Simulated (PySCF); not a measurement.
# C2H2O2: excited-state relaxation, vibronic structure

What do calculations give for the excited-state relaxation, vibronic structure of C2H2O2 (`O=CC=O`)?

Programs: PySCF 2.14.0, with routines of our own; each step states its level. All values are computed. Atoms count from 0.

**Experimental background.**

The structural and thermochemical values given here for gaseous glyoxal are compiled in reference works.

Electron diffraction combined with ultraviolet spectroscopic data gives $r_g$ bond lengths of $1.526 \pm 0.003$ Å for C–C, $1.212 \pm 0.002$ Å for C=O and $1.132 \pm 0.008$ Å for C–H [1]. The accompanying angles are $121.2 \pm 0.2^\circ$ for C–C=O and $112.2 \pm 1.7^\circ$ for H–C–C [1].

Ultraviolet spectroscopy gives a C–H length $r_0$ of $1.109 \pm 0.008$ Å in the ground state $X\,^1A_g$ and $1.115 \pm 0.01$ Å in the excited state $A\,^1A_u$ [1]. The two states thus agree within their uncertainties. The ground-state $r_0$ is 0.023 Å shorter than $r_g$, and the different definitions probably account for much of this: $r_g$ is a thermal average of the internuclear distance, whereas $r_0$ is an effective length derived from ground-state rotational constants. Anharmonic stretching makes the C–H $r_g$ longer than the equilibrium distance by roughly 0.02 Å.

The standard enthalpy of formation of the gas from the elements is $-212$ kJ/mol [2]. A comparison with electronic energies requires thermal terms and the zero-point energy, which is roughly 90 kJ/mol for the molecule and is partly offset by that of the elements.

Sources

[1] a printed reference work, on structures of free polyatomic molecules
[2] a printed reference work, on standard thermodynamic properties of inorganic and organic substances

This is context; the session makes no direct comparison.

### 1 The system as given

6 atoms, charge 0, multiplicity 1; geometry from: GFN2-xTB.

### 2 Geometry optimisation at BHandHLYP/6-31+G*

Job settings and geometry (Å):

```
{"job": {"xc": "BHandHLYP", "basis": "6-31+G*", "grid": 1, "kind": "geom"}, "charge": 0, "multiplicity": 1}
O      1.393302    -0.316295     0.975180
C      0.756804    -0.056765    -0.004770
C     -0.755939     0.057514    -0.003287
O     -1.394365     0.319336    -0.981331
H      1.215026     0.121649    -0.993541
H     -1.211706    -0.123449     0.986175
```

Command:

```sh
$ OMP_NUM_THREADS=1 python excited_run.py task.json out
```

One launch serves the whole session: the jobs run in the order shown.

Output:

```text
step   0  E = -227.70353939  max force = 0.014626
step   1  E = -227.70061022  max force = 0.026031
step   2  E = -227.70173124  max force = 0.024831
step   3  E = -227.70368062  max force = 0.009549
step   4  E = -227.70413390  max force = 0.002210
step   5  E = -227.70415275  max force = 0.000758
step   6  E = -227.70415166  max force = 0.000881
step   7  E = -227.70415751  max force = 0.000095
optimisation converged
```

It took 16 s on 1 thread of Arm Neoverse N1, shared host; peak memory 0.38 GiB.

Relaxation path: (the energy doesn't fall at every step)

```
step  energy from step 0 (eV)  largest force component (eV/Å)
   0                   0.0000                          0.7521
   1                   0.0797                          1.3386
   2                   0.0492                          1.2769
   3                  -0.0038                          0.4910
   4                  -0.0162                          0.1136
   5                  -0.0167                          0.0390
   6                  -0.0167                          0.0453
   7                  -0.0168                          0.0049
```

Distances of close pairs at the start and the end, largest changes first:

```
 bond  before (Å)  after (Å)  change (Å)
C2–H5       1.104      1.096      -0.008
C1–H4       1.104      1.096      -0.008
C1–C2       1.517      1.514      -0.003
O0–C1       1.197      1.197      -0.000
C2–O3       1.197      1.197      -0.000
```

The final coordinates are the input of the step that follows.

```
                         at the end point                 value
  point group (found at 0.08 Å tolerance)                   C2h
rotational constants (GHz, main isotopes)  56.370, 4.860, 4.475
                        dipole moment (D)                  0.00
```

### 3 Excited-state relaxation: TDDFT BHandHLYP/6-31+G*

Job settings and geometry (Å):

```
{"job": {"kind": "xopt", "state": "S1", "method": "TDDFT", "freq": true, "xc": "BHandHLYP", "basis": "6-31+G*", "grid": 1}, "charge": 0, "multiplicity": 1}
O     -0.906220    -0.263464    -1.434340
C      0.039986     0.019552    -0.758280
C     -0.038099    -0.018209     0.753709
O      0.908781     0.262847     1.429641
H      1.008866     0.319418    -1.174806
H     -1.007374    -0.316685     1.170313
```

Level: TDDFT BHandHLYP/6-31+G* excited-state geometry optimisation, gas phase.

Output:

```text
final grid: 25664 points
cycle   1  E = -227.5114559407  dE =  7.752e-01  |g| = 9.468e-01  |ddm| = 2.478e+00
cycle   2  E = -227.2249729610  dE =  2.865e-01  |g| = 1.594e+00  |ddm| = 2.042e+00
cycle   3  E = -227.7035715069  dE = -4.786e-01  |g| = 3.917e-02  |ddm| = 1.256e+00
cycle   4  E = -227.7040979516  dE = -5.264e-04  |g| = 1.335e-02  |ddm| = 7.234e-02
cycle   5  E = -227.7041530167  dE = -5.507e-05  |g| = 3.506e-03  |ddm| = 2.314e-02
cycle   6  E = -227.7041574378  dE = -4.421e-06  |g| = 5.292e-04  |ddm| = 8.072e-03
cycle   7  E = -227.7041575039  dE = -6.615e-08  |g| = 9.586e-05  |ddm| = 8.468e-04
cycle   8  E = -227.7041575057  dE = -1.727e-09  |g| = 3.319e-05  |ddm| = 1.322e-04
cycle   9  E = -227.7041575058  dE = -1.940e-10  |g| = 1.190e-05  |ddm| = 3.547e-05
converged SCF energy = -227.7041575058

vertical S1 at the ground-state geometry: 3.0098 eV
step    E(state)/Eh    max force   excitation/eV  root
  0    -227.59392017   0.029230     2.9687      1
  1    -227.59420741   0.009127     2.8690      1
  2    -227.59549456   0.004949     2.8328      1
  3    -227.59561145   0.009716     2.8789      1
  4    -227.59621658   0.000913     2.8478      1
  5    -227.59622245   0.000544     2.8497      1
  6    -227.59622266   0.000417     2.8454      1
  7    -227.59622531   0.000143     2.8478      1
optimisation converged
vertical emission 2.8478 eV, adiabatic 2.9370 eV, Stokes shift 0.1619 eV, reorganisation 0.0728 (excited) and 0.0892 eV (ground)
zero-point change -0.0696 eV, 0-0 energy 2.8674 eV
frequencies of the excited state (cm-1): 256 420 534 808 813 1029 1280 1292 1599 1695 3139 3141
```

Run time: 4 min. Hardware: 1 thread of Arm Neoverse N1, shared host; peak memory 0.39 GiB.

Key values:

```
                 quantity    value
  vertical absorption, S1  3.01 eV
     adiabatic energy, S1  2.94 eV
    vertical emission, S1  2.85 eV
         Stokes shift, S1  0.16 eV
geometry moved (RMSD), S1  0.028 Å
```

Bonds of the start that changed most:

```
 bond  start (Å)  end (Å)
C1–C2      1.514    1.482
O0–C1      1.197    1.220
C2–O3      1.197    1.220
C1–H4      1.096    1.091
C2–H5      1.096    1.091
```

Orbitals, density, ELF and potential are computed afterwards from the orbital file.

Frontier orbitals at BHandHLYP/6-31+G*, with the share of their density that lies nearest to each atom:

```
orbital  energy (eV)                                                                lies on
   HOMO        -9.53  O0, O3 about 32 % each; H4, H5 about 10 % each; C1, C2 about 8 % each
   LUMO        -1.94                         C1, C2 about 23 % each; O0, O3 about 23 % each
```

ELF in a plane through or near 6 of the atoms.

Ten even steps from '0' (0.00) to '9' (1.00):
```
0000000000000000000000000000
0000000000000000000000000000
0000000000000000000000000000
0000000011100000122100000000
0000001356530003788740000000
0000013678751006999971000000
0000246899861019999981000000
0001478835861028999940000000
0002578853863356899610000000
0001467777523981624312210000
0000122134261893167777641000
0000000169987433673488752000
0000000499998301685388741000
0000001899999101689986420000
0000001799996001578763100000
0000000478873000356531000000
0000000011210000011100000000
0000000000000000000000000000
0000000000000000000000000000
0000000000000000000000000000
```
The map spans 8.3 Å across and 7.5 Å up, centred on the molecule. Atoms in the plane (x, y in Å): O0 (1.5, -0.8), C1 (0.7, 0.1), C2 (-0.7, -0.1), O3 (-1.5, 0.8), H4 (1.0, 1.1), H5 (-1.0, -1.1).

On the surface of density 0.002 e/bohr³ the electrostatic potential runs from -1.15 V near O0 to 1.90 V near C2.

### 4 Excited-state relaxation: UKS BHandHLYP/6-31+G*

Job settings and geometry (Å):

```
{"job": {"kind": "xopt", "state": "T1", "method": "UKS", "freq": true, "xc": "BHandHLYP", "basis": "6-31+G*", "grid": 1}, "charge": 0, "multiplicity": 1}
O     -0.906220    -0.263464    -1.434340
C      0.039986     0.019552    -0.758280
C     -0.038099    -0.018209     0.753709
O      0.908781     0.262847     1.429641
H      1.008866     0.319418    -1.174806
H     -1.007374    -0.316685     1.170313
```

Level: UKS BHandHLYP/6-31+G* excited-state geometry optimisation, gas phase.

Output:

```text
final grid: 25664 points
cycle   1  E = -227.5114559407  dE =  7.752e-01  |g| = 9.468e-01  |ddm| = 2.478e+00
cycle   2  E = -227.2249729610  dE =  2.865e-01  |g| = 1.594e+00  |ddm| = 2.042e+00
cycle   3  E = -227.7035715069  dE = -4.786e-01  |g| = 3.917e-02  |ddm| = 1.256e+00
cycle   4  E = -227.7040979516  dE = -5.264e-04  |g| = 1.335e-02  |ddm| = 7.234e-02
cycle   5  E = -227.7041530167  dE = -5.507e-05  |g| = 3.506e-03  |ddm| = 2.314e-02
cycle   6  E = -227.7041574378  dE = -4.421e-06  |g| = 5.292e-04  |ddm| = 8.072e-03
cycle   7  E = -227.7041575039  dE = -6.615e-08  |g| = 9.586e-05  |ddm| = 8.468e-04
cycle   8  E = -227.7041575057  dE = -1.727e-09  |g| = 3.319e-05  |ddm| = 1.322e-04
cycle   9  E = -227.7041575058  dE = -1.940e-10  |g| = 1.190e-05  |ddm| = 3.547e-05
converged SCF energy = -227.7041575058

vertical T1 at the ground-state geometry: 2.5486 eV
step    E(state)/Eh    max force   <S^2>
  0    -227.61114404   0.034196    2.0291
  1    -227.61137714   0.008420    2.0303
  2    -227.61271045   0.003726    2.0306
  3    -227.61245688   0.013761    2.0307
  4    -227.61327972   0.001215    2.0307
  5    -227.61328807   0.000416    2.0307
  6    -227.61329113   0.000115    2.0307
optimisation converged
vertical emission 2.3828 eV, adiabatic 2.4726 eV, Stokes shift 0.1657 eV, reorganisation 0.0760 (excited) and 0.0898 eV (ground)
zero-point change -0.0452 eV, 0-0 energy 2.4274 eV
frequencies of the excited state (cm-1): 259 429 526 783 828 1040 1300 1302 1640 1903 3190 3201
```

Run time: 2.3 min. Hardware: 1 thread of Arm Neoverse N1, shared host; peak memory 0.39 GiB.

In short:

```
                                     quantity    value
vertical gap at the ground-state geometry, T1  2.55 eV
                         adiabatic energy, T1  2.47 eV
     vertical gap at the relaxed geometry, T1  2.38 eV
               difference of the two gaps, T1  0.17 eV
                    geometry moved (RMSD), T1  0.027 Å
```

Bonds of the start that changed most:

```
 bond  start (Å)  end (Å)
C1–C2      1.514    1.474
O0–C1      1.197    1.223
C2–O3      1.197    1.223
C1–H4      1.096    1.087
C2–H5      1.096    1.087
```

### 5 Excited-state relaxation: TDA BHandHLYP/6-31+G*

Job settings and geometry (Å):

```
{"job": {"kind": "xopt", "state": "T1", "method": "TDA", "xc": "BHandHLYP", "basis": "6-31+G*", "grid": 1}, "charge": 0, "multiplicity": 1}
O     -0.906220    -0.263464    -1.434340
C      0.039986     0.019552    -0.758280
C     -0.038099    -0.018209     0.753709
O      0.908781     0.262847     1.429641
H      1.008866     0.319418    -1.174806
H     -1.007374    -0.316685     1.170313
```

Level: TDA BHandHLYP/6-31+G* excited-state geometry optimisation, gas phase.

Output:

```text
final grid: 25664 points
cycle   1  E = -227.5114559407  dE =  7.752e-01  |g| = 9.468e-01  |ddm| = 2.478e+00
cycle   2  E = -227.2249729610  dE =  2.865e-01  |g| = 1.594e+00  |ddm| = 2.042e+00
cycle   3  E = -227.7035715069  dE = -4.786e-01  |g| = 3.917e-02  |ddm| = 1.256e+00
cycle   4  E = -227.7040979516  dE = -5.264e-04  |g| = 1.335e-02  |ddm| = 7.234e-02
cycle   5  E = -227.7041530167  dE = -5.507e-05  |g| = 3.506e-03  |ddm| = 2.314e-02
cycle   6  E = -227.7041574378  dE = -4.421e-06  |g| = 5.292e-04  |ddm| = 8.072e-03
cycle   7  E = -227.7041575039  dE = -6.615e-08  |g| = 9.586e-05  |ddm| = 8.468e-04
cycle   8  E = -227.7041575057  dE = -1.727e-09  |g| = 3.319e-05  |ddm| = 1.322e-04
cycle   9  E = -227.7041575058  dE = -1.940e-10  |g| = 1.190e-05  |ddm| = 3.547e-05
converged SCF energy = -227.7041575058

vertical T1 at the ground-state geometry: 2.4117 eV
step    E(state)/Eh    max force   excitation/eV  root
  0    -227.61613455   0.031542     2.3642      1
  1    -227.61652052   0.009904     2.2425      1
  2    -227.61784559   0.002341     2.2551      1
  3    -227.61776572   0.009122     2.2678      1
  4    -227.61825824   0.000892     2.2503      1
  5    -227.61826034   0.000518     2.2541      1
  6    -227.61826399   0.000394     2.2497      1
optimisation converged
vertical emission 2.2497 eV, adiabatic 2.3373 eV, Stokes shift 0.1619 eV, reorganisation 0.0744 (excited) and 0.0875 eV (ground)
```

It took 29 s on 1 thread of Arm Neoverse N1, shared host; peak memory 0.39 GiB.

Key values:

```
                                     quantity    value
vertical gap at the ground-state geometry, T1  2.41 eV
                         adiabatic energy, T1  2.34 eV
     vertical gap at the relaxed geometry, T1  2.25 eV
               difference of the two gaps, T1  0.16 eV
                    geometry moved (RMSD), T1  0.025 Å
```

Bonds of the start that changed most:

```
 bond  start (Å)  end (Å)
C1–C2      1.514    1.476
O0–C1      1.197    1.223
C2–O3      1.197    1.223
C1–H4      1.096    1.087
C2–H5      1.096    1.088
```

### 6 Vibronic structure: TDDFT BHandHLYP/6-31+G*

Job settings and geometry (Å):

```
{"job": {"kind": "vib", "tda": false, "freq": true, "xc": "BHandHLYP", "basis": "6-31+G*", "grid": 1}, "charge": 0, "multiplicity": 1}
O     -0.906220    -0.263464    -1.434340
C      0.039986     0.019552    -0.758280
C     -0.038099    -0.018209     0.753709
O      0.908781     0.262847     1.429641
H      1.008866     0.319418    -1.174806
H     -1.007374    -0.316685     1.170313
```

Level: TDDFT BHandHLYP/6-31+G* vertical-gradient vibronic structure (displaced harmonic oscillators, Condon), gas phase.

Output:

```text
final grid: 25664 points
cycle   1  E = -227.5114559407  dE =  7.752e-01  |g| = 9.468e-01  |ddm| = 2.478e+00
cycle   2  E = -227.2249729610  dE =  2.865e-01  |g| = 1.594e+00  |ddm| = 2.042e+00
cycle   3  E = -227.7035715069  dE = -4.786e-01  |g| = 3.917e-02  |ddm| = 1.256e+00
cycle   4  E = -227.7040979516  dE = -5.264e-04  |g| = 1.335e-02  |ddm| = 7.234e-02
cycle   5  E = -227.7041530167  dE = -5.507e-05  |g| = 3.506e-03  |ddm| = 2.314e-02
cycle   6  E = -227.7041574378  dE = -4.421e-06  |g| = 5.292e-04  |ddm| = 8.072e-03
cycle   7  E = -227.7041575039  dE = -6.615e-08  |g| = 9.586e-05  |ddm| = 8.468e-04
cycle   8  E = -227.7041575057  dE = -1.727e-09  |g| = 3.319e-05  |ddm| = 1.322e-04
cycle   9  E = -227.7041575058  dE = -1.940e-10  |g| = 1.190e-05  |ddm| = 3.547e-05
converged SCF energy = -227.7041575058

Singlet excitations (eV, f): 3.010 (0.0002)  4.564 (0.0000)  7.473 (0.0000)  8.007 (0.0000)  8.238 (0.3723)  8.257 (0.0919)

State S1  3.0098 eV  f = 0.00023  H->L 0.95
  relaxed dipole 0.003 D, largest gradient of the excitation energy 0.0290 Eh/bohr
  mode    cm-1        S   lambda/meV  Raman
   10   1925.7    0.1223      29.2   1.000
    6   1135.4    0.1448      20.4   0.412
    8   1439.7    0.0298       5.3   0.136
    3    585.4    0.0702       5.1   0.053
  reorganisation energy 0.0613 eV, total S 0.371, 0-0 2.9484 eV
  absorption maximum 2.948 eV, width 0.038 eV

State S5  8.2385 eV  f = 0.37231  H-2->L 0.93
  relaxed dipole 0.002 D, largest gradient of the excitation energy 0.1304 Eh/bohr
  mode    cm-1        S   lambda/meV  Raman
   10   1925.7    2.8907     690.2   1.000
    6   1135.4    0.7980     112.3   0.096
    8   1439.7    0.0849      15.2   0.016
  reorganisation energy 0.8183 eV, total S 3.779, 0-0 7.4202 eV
  absorption maximum 8.137 eV, width 0.879 eV

State S6  8.2568 eV  f = 0.09190  H->L+2 0.92
  relaxed dipole 0.005 D, largest gradient of the excitation energy 0.0674 Eh/bohr
  mode    cm-1        S   lambda/meV  Raman
    6   1135.4    0.9263     130.4   0.813
   10   1925.7    0.3960      94.5   1.000
   12   3124.0    0.0495      19.2   0.329
    8   1439.7    0.0185       3.3   0.026
    3    585.4    0.0153       1.1   0.004
  reorganisation energy 0.2491 eV, total S 1.410, 0-0 8.0077 eV
  absorption maximum 8.008 eV, width 0.178 eV

State T1  2.4117 eV  f = 0.00000  H->L 0.94
  relaxed dipole 0.003 D, largest gradient of the excitation energy 0.0313 Eh/bohr
  mode    cm-1        S   lambda/meV  Raman
   10   1925.7    0.1564      37.3   1.000
    6   1135.4    0.1340      18.9   0.298
    8   1439.7    0.0251       4.5   0.090
   12   3124.0    0.0080       3.1   0.134
    3    585.4    0.0149       1.1   0.009
  reorganisation energy 0.0649 eV, total S 0.339, 0-0 2.3467 eV
  absorption maximum 2.347 eV, width 0.038 eV
```

Run time: 11 s. Hardware: 1 thread of Arm Neoverse N1, shared host; peak memory 0.41 GiB.

### 7 Summary of results

| quantity | value |
| --- | --- |
| point group | C2h |
| rotational constants (main isotopes) | 56.37, 4.86, 4.47 GHz |
| vertical absorption, S1 (step 3, TDDFT BHandHLYP/6-31+G*) | 3.01 eV |
| adiabatic energy, S1 (step 3, TDDFT BHandHLYP/6-31+G*) | 2.94 eV |
| vertical emission, S1 (step 3, TDDFT BHandHLYP/6-31+G*) | 2.85 eV |
| Stokes shift, S1 (step 3, TDDFT BHandHLYP/6-31+G*) | 0.16 eV |
| surface potential, least and greatest | -1.15 V and 1.90 V |
| vertical gap at the ground-state geometry, T1 (step 4, UKS BHandHLYP/6-31+G*) | 2.55 eV |
| adiabatic energy, T1 (step 4, UKS BHandHLYP/6-31+G*) | 2.47 eV |
| vertical gap at the relaxed geometry, T1 (step 4, UKS BHandHLYP/6-31+G*) | 2.38 eV |
| difference of the two gaps, T1 (step 4, UKS BHandHLYP/6-31+G*) | 0.17 eV |
| vertical gap at the ground-state geometry, T1 (step 5, TDA BHandHLYP/6-31+G*) | 2.41 eV |
| adiabatic energy, T1 (step 5, TDA BHandHLYP/6-31+G*) | 2.34 eV |
| vertical gap at the relaxed geometry, T1 (step 5, TDA BHandHLYP/6-31+G*) | 2.25 eV |
| difference of the two gaps, T1 (step 5, TDA BHandHLYP/6-31+G*) | 0.16 eV |
| S1: vertical, reorganisation, 0-0, total S (step 6, TDDFT BHandHLYP/6-31+G*, modes from BHandHLYP/6-31+G*) | 3.01, 0.06, 2.95 eV; 0.4 |
| S5: vertical, reorganisation, 0-0, total S (step 6, TDDFT BHandHLYP/6-31+G*, modes from BHandHLYP/6-31+G*) | 8.24, 0.82, 7.42 eV; 3.8 |
| S6: vertical, reorganisation, 0-0, total S (step 6, TDDFT BHandHLYP/6-31+G*, modes from BHandHLYP/6-31+G*) | 8.26, 0.25, 8.01 eV; 1.4 |

The optimisation took 7 steps and gained 0.017 eV; among the bonded pairs, C2–H5 (with another pair as far) changed most, from 1.104 to 1.096 Å. In step 3 (excited-state relaxation), among the bonds C1–C2 changes most, from 1.514 to 1.482 Å. By nearest atom (BHandHLYP/6-31+G*), the HOMO sits on O0, O3 about 32 % each; H4, H5 about 10 % each and the LUMO on C1, C2 about 23 % each; O0, O3 about 23 % each. In step 4 (excited-state relaxation), among the bonds C1–C2 changes most, from 1.514 to 1.474 Å. Where no frequencies were run, the relaxed excited state may be a saddle. In step 5 (excited-state relaxation), among the bonds C1–C2 changes most, from 1.514 to 1.476 Å. Some states lie very close; unless symmetry makes them partners, their order is unsure. The vibronic model keeps the ground-state modes and shifts them along the gradient alone, so it can miss much of the relaxation that a full optimisation finds. ΔSCF (UKS) and response values aren't on one footing and may follow different states, so their differences aren't method errors alone, and singlets and triplets from the two don't rank.
